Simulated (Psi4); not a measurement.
**SiH4 (SMILES [SiH4]) at CCSD(T)/cc-pVDZ (sweep point 5)**

What is the vertical ionisation energy of SiH4 at CCSD(T)/cc-pVDZ (sweep point 5)? 

Program for the calculation: Psi4 1.11.

**What is known from experiment.**

All values here are for the gas-phase molecule and come from reference works, so they suit general comparison rather than fine tests. The Si–H bond length is given as 1.480 ± 0.005 Å [3], with 1.479 Å [1] and 1.481 Å [2] beside it.

The vibrational fundamentals include the symmetric stretch ν₁ (a₁) at 2187.0 cm⁻¹, the antisymmetric stretch ν₃ (t₂) at 2190.6 cm⁻¹ and the bend ν₄ (t₂) at 914.2 cm⁻¹ [7]. Anharmonicity puts the observed stretches roughly 80 cm⁻¹ below harmonic frequencies, far more than the gap between the two.

The standard enthalpy of formation of the gas is 34.3 kJ/mol [4]; another compilation gives 8.2 kcal/mol at 298.15 K [6], which is the same value within rounding. Relative to a static reaction energy from solid silicon and H₂, zero-point motion raises the enthalpy by about 20 kJ/mol, and thermal terms at room temperature lower it by about 10 kJ/mol.

The first ionisation energy is 11.00 ± 0.02 eV [10]. This corresponds to the adiabatic threshold; vertical ionisation lies more than 1 eV higher, because the cation distorts strongly from the tetrahedral shape.

For the Si 2p core level, Rydberg series limits in soft X-ray absorption lie at 107.2 eV (2p₃/₂) and 107.8 eV (2p₁/₂) [9]. The difference of 0.6 eV is the spin-orbit splitting. Photoelectron spectroscopy gives a Si 2p binding energy of 107.1 eV [12], slightly below both limits.

Gas-kinetic measurements give Arrhenius activation energies for hydrogen abstraction. For attack by CF₃ they are 4.9 kcal/mol with SiH₄ and 6.0 kcal/mol with SiD₄; for CH₃ they are 6.9 and 8.2 kcal/mol [8]. Deuteration thus raises the activation energy by 1.1 and 1.3 kcal/mol, in the direction expected from the lower zero-point energy of the Si–D bond. These are fitted rate parameters, not classical barrier heights.

The remaining values are less secure. The bend ν₂ (e) is listed at 974.6 cm⁻¹ [7], a little above the usual value of about 970 cm⁻¹. Stretching frequencies of 2180 cm⁻¹ (symmetric) and 2183 cm⁻¹ (antisymmetric) [1] are old and several cm⁻¹ too low. A formation enthalpy of 30.54 kJ/mol [5] is likewise an older figure, below the now usual 34 kJ/mol. The average dipole polarizability of 5.44 × 10⁻²⁴ cm³ [11] is unusually high, the usual value being about 4.8 × 10⁻²⁴ cm³.

Sources

[1] a printed reference work, on XH stretching frequencies of simple hydrides
[2] a printed reference work, on equilibrium geometries of small hydride molecules
[3] a printed reference work, on bond lengths and angles of inorganic molecules
[4] a printed reference work, on standard thermodynamic data of inorganic substances
[5] a printed reference work, on standard thermochemical data of inorganic and organic substances
[6] a printed reference work, on standard thermochemical properties of inorganic compounds
[7] a printed reference work, on vibrational frequencies of small polyatomic molecules
[8] a printed reference work, on gas-phase hydrogen abstraction by radicals from silanes
[9] a printed reference work, on synchrotron absorption and photoionization spectroscopy of molecules
[10] a printed reference work, on ionisation energies of gas-phase atoms and small molecules
[11] a printed reference work, on average electric dipole polarizabilities of molecules
[12] a printed reference work, on core-level binding energies from photoelectron spectroscopy

The runs below aren't set against these values.

**1. The structure to begin with**

The species is SiH4 (5 atoms), meant as a singlet with charge 0. SMILES: `[SiH4]`. Geometry: relaxed at PBE0-D4/def2-TZVP.

Bond lengths: Si1–H2 1.485 Å, Si1–H3 1.485 Å, Si1–H4 1.485 Å, Si1–H5 1.485 Å. Angles: H2–Si1–H3 109.5°, H2–Si1–H4 109.5°, H2–Si1–H5 109.5°, H3–Si1–H4 109.5°, H3–Si1–H5 109.5°, H4–Si1–H5 109.5°.

**2. A single-point energy at CCSD(T)/cc-pVDZ (sweep point 5)**

job.inp reads:

```
memory 1600 mb

molecule mol {
  Si     0.00000000     0.00000000    -0.00018897
  H      1.82849900    -1.30088746     1.68355700
  H     -2.51522547     0.08484870     1.23966034
  H     -0.19861022    -1.39896425    -2.42376273
  H      0.88533669     2.61500301    -0.49926564
  units au
  symmetry c1
}

set {
  basis cc-pVDZ
  reference rhf
  puream true
  scf_type pk
  num_frozen_docc 5
}

e, wfn = energy("ccsd(t)", return_wfn=True)
```

Command:

```bash
$ psi4 -i job.inp -o job.out -n 1
```

job.out:

```text
[...]
  Running in c1 symmetry.
[...]
  Nuclear repulsion =   21.270588284971325
[...]
  Multiplicity = 1
[...]
  Nalpha       = 9
  Nbeta        = 9
[...]
    Number of basis functions: 38
[...]
   @RHF iter   1:  -291.22126077883144   -4.83253e-01   3.00561e-03 ADIIS/DIIS
[...]
   @RHF iter   8:  -291.24290549894693   -2.27374e-13   1.15480e-09 DIIS
[...]
    Orbital Energies [Eh]
    ---------------------
    Doubly Occupied:
       1A    -68.782147     2A     -6.132405     3A     -4.238336
       4A     -4.238336     5A     -4.238336     6A     -0.732182
       7A     -0.484364     8A     -0.484340     9A     -0.484322
[...]
  @RHF Final Energy:  -291.24290549894693
   => Energetics <=
    Nuclear Repulsion Energy =             21.2705882849713248
    One-Electron Energy =                -445.3974500932961860
    Two-Electron Energy =                 132.8839563093779077
    Total Energy =                       -291.2429054989469250
[...]
 Multipole Moments:
 ------------------------------------------------------------------------------------
     Multipole            Electronic (a.u.)      Nuclear  (a.u.)        Total (a.u.)
 ------------------------------------------------------------------------------------
 L = 1.  Multiply by 2.5417464519 to convert [e a0] to [Debye]
 Dipole X            :         -0.0000014            0.0000000           -0.0000014
 Dipole Y            :         -0.0000084            0.0000000           -0.0000084
 Dipole Z            :         -0.0006561            0.0004094           -0.0002468
 Magnitude           :                                                    0.0002469
[...]
      * MP2 total energy                      = -291.359306802401591
[...]
      * CCSD total energy                     = -291.390303823316799
[...]
      * CCSD(T) total energy                  = -291.392750132774097
[...]
```

Wall time 5.1 s (1 thread of Intel Xeon Platinum 8175M at 2.50GHz (Skylake/Cascade Lake), shared host); peak memory 0.27 GiB.

**3. The doublet cation**

h4si.dat reads:

```
memory 1600 MB

molecule {
  1 2
  Si     0.00000000     0.00000000    -0.00018897
  H      1.82849900    -1.30088746     1.68355700
  H     -2.51522547     0.08484870     1.23966034
  H     -0.19861022    -1.39896425    -2.42376273
  H      0.88533669     2.61500301    -0.49926564
  units bohr
  symmetry c1
}

set {
  basis cc-pVDZ
  reference uhf
  puream true
  scf_type pk
  num_frozen_docc 5
  maxiter 150
}

energy("ccsd(t)")
print_variables()
```

Command:

```bash
$ psi4 h4si.dat h4si.out -n 1
```

h4si.out:

```text
[...]
  Running in c1 symmetry.
[...]
  Nuclear repulsion =   21.270588284971325
[...]
  Multiplicity = 2
[...]
  Nalpha       = 9
  Nbeta        = 8
[...]
    Number of basis functions: 38
[...]
   @UHF iter   1:  -290.74197119587484   -3.96305e-03   5.29641e-03 ADIIS/DIIS
[...]
   @UHF iter  19:  -290.80012833116984   -2.10321e-12   6.05802e-09 DIIS
[...]
   @S^2 Observed:                8.073240557E-01
[...]
    Orbital Energies [Eh]
    ---------------------
    Alpha Occupied:
       1A    -69.089451     2A     -6.440703     3A     -4.553397
       4A     -4.543817     5A     -4.542839     6A     -1.070345
       7A     -0.895097     8A     -0.789791     9A     -0.734783
    Alpha Virtual:
      10A     -0.090799    11A     -0.088889    12A     -0.074024
      13A     -0.031413    14A      0.134860    15A      0.167421
      16A      0.185629    17A      0.206005    18A      0.223575
      19A      0.259590    20A      0.343041    21A      0.350949
      22A      0.365576    23A      0.501498    24A      0.767949
      25A      0.827217    26A      0.874811    27A      1.124432
[...]
  @UHF Final Energy:  -290.80012833116984
   => Energetics <=
    Nuclear Repulsion Energy =             21.2705882849713248
    One-Electron Energy =                -439.8999354113377649
    Two-Electron Energy =                 127.8292187951966241
    Total Energy =                       -290.8001283311698444
  UHF NO Occupations:
  HONO-2 :    7  A 1.9997130
  HONO-1 :    8  A 1.9713233
[...]
 Multipole Moments:
 ------------------------------------------------------------------------------------
     Multipole            Electronic (a.u.)      Nuclear  (a.u.)        Total (a.u.)
 ------------------------------------------------------------------------------------
 L = 1.  Multiply by 2.5417464519 to convert [e a0] to [Debye]
 Dipole X            :         -0.1373919            0.0000000           -0.1373919
 Dipole Y            :         -0.2430269            0.0000000           -0.2430269
 Dipole Z            :          0.5837950            0.0004094            0.5842044
 Magnitude           :                                                    0.6474823
[...]
      * MP2 total energy                      = -290.894310802454356
[...]
      * CCSD total energy                     = -290.926251497228861
[...]
      * CCSD(T) total energy                     = -290.928848631923472
[...]
```

Run time: 8.1 s. Hardware: 1 thread of Intel Xeon Platinum 8175M at 2.50GHz (Skylake/Cascade Lake), shared host; peak memory 0.27 GiB.

**4. Results**

Level: CCSD(T)/cc-pVDZ (sweep point 5), 5 core orbitals frozen.

```
                                                                  quantity          value
                                                singlet SiH4: total energy  -291.39275 Eh
                         singlet SiH4: HOMO energy (Hartree–Fock orbitals)      -13.18 eV
                         singlet SiH4: LUMO energy (Hartree–Fock orbitals)        4.60 eV
                       singlet SiH4: HOMO–LUMO gap (Hartree–Fock orbitals)       17.78 eV
                 singlet SiH4: correlation energy (5 core orbitals frozen)     -149.8 mEh
                                              singlet SiH4: (T) correction      -2.45 mEh
                                               singlet SiH4: T1 diagnostic          0.010
                                              doublet cation: total energy  -290.92885 Eh
doublet cation: HOMO energy (Hartree–Fock orbitals) (highest over α and β)      -19.46 eV
 doublet cation: LUMO energy (Hartree–Fock orbitals) (lowest over α and β)      -10.98 eV
               doublet cation: correlation energy (5 core orbitals frozen)     -128.7 mEh
                                            doublet cation: (T) correction      -2.60 mEh
                         doublet cation: ⟨S²⟩ of the reference determinant          0.807
                                             doublet cation: T1 diagnostic          0.032
                        vertical ionisation energy (to the doublet cation)      12.623 eV
```

**Reading.** Removing an electron at fixed nuclei costs 12.62 eV (1218 kJ/mol). The triples (singlet SiH4) make up 1.6 % of the correlation energy. The triples (doublet cation) make up 2.0 % of the correlation energy.
